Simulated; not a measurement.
# ZnAg: two normal modes frozen in

Method: DFT LDA, scalar-relativistic, plane waves, PAW.

**1. The starting structure**

It takes space group Pm-3m (No. 221, cubic). The conventional cell has a = 3.156 Å, b = 3.156 Å, c = 3.156 Å, α = 90.00°, β = 90.00°, γ = 90.00°. Zn (site symmetry m-3m) has 8 Ag at 2.73 Å as nearest neighbours. Ag (site symmetry m-3m) has 8 Zn at 2.73 Å as nearest neighbours.

Coordinates:

```cif
data_structure
_symmetry_space_group_name_H-M 'Pm-3m'
_symmetry_Int_Tables_number 221
_cell_length_a 3.1560
_cell_length_b 3.1560
_cell_length_c 3.1560
_cell_angle_alpha 90.000
_cell_angle_beta 90.000
_cell_angle_gamma 90.000
_cell_volume 31.43
loop_
_atom_site_label
_atom_site_type_symbol
_atom_site_symmetry_multiplicity
_atom_site_Wyckoff_symbol
_atom_site_fract_x
_atom_site_fract_y
_atom_site_fract_z
_atom_site_occupancy
Zn1 Zn 1 b 0.50000 0.50000 0.50000 1
Ag1 Ag 1 a 0.00000 0.00000 0.00000 1
```

The structure comes from the Crystallography Open Database.

**6. The grid**

The energy is mapped over two normal modes frozen in (zone-centre modes of the cell shown).

- amplitude of mode 4 (169 cm⁻¹), largest displacement: 9 values from −0.165 to 0.165 Å
- amplitude of mode 5 (169 cm⁻¹), largest displacement: 9 values from −0.165 to 0.165 Å

Nothing else is relaxed (the cell and all other modes fixed). Energies count from the relaxed high-symmetry cell. Points are written as (first, second).

The patterns, per unit of each coordinate (Å):

| atom | x1 | y1 | z1 | x2 | y2 | z2 |
| --- | --- | --- | --- | --- | --- | --- |
| Zn1 | 1.000 | 0.000 | 0.000 | 0.000 | 1.000 | 0.000 |
| Ag2 | -0.606 | 0.000 | 0.000 | 0.000 | -0.606 | 0.000 |

(The set-up runs are not shown.)

**7. Grid point (−0.083 Å, 0.000 Å)**

File input.yaml:

```yaml
crystal:
  lattice:
    - [3.0761018291, 0.0, 0.0]
    - [0.0, 3.0761018291, 0.0]
    - [0.0, 0.0, 3.0761018291]
  atoms:
    - { symbol: Zn, position: [0.4731803417, 0.5, 0.5] }
    - { symbol: Ag, position: [0.0162556644, 0.0, 0.0] }
basis:
  ecutwfc: 520.0
kpoints:
  mp_grid: { grid: [14, 14, 14] }
hamiltonian:
  xc: lda
scf:
  occupations: { method: gaussian, width: 0.15 }
output:
  forces: true
  stress: true
  eigenvalues: true
```

Launch:

```sh
$ dft run input.yaml --threads 1 --pin off --max-ram 2048MiB --backend cpu --events-out ev --progress --plain --runs-dir out
```

**Question.** How long does this run take on 1 thread of Arm Neoverse V1, shared host, and how much memory does it need?

About 20 s, with a peak of 0.49 GiB.
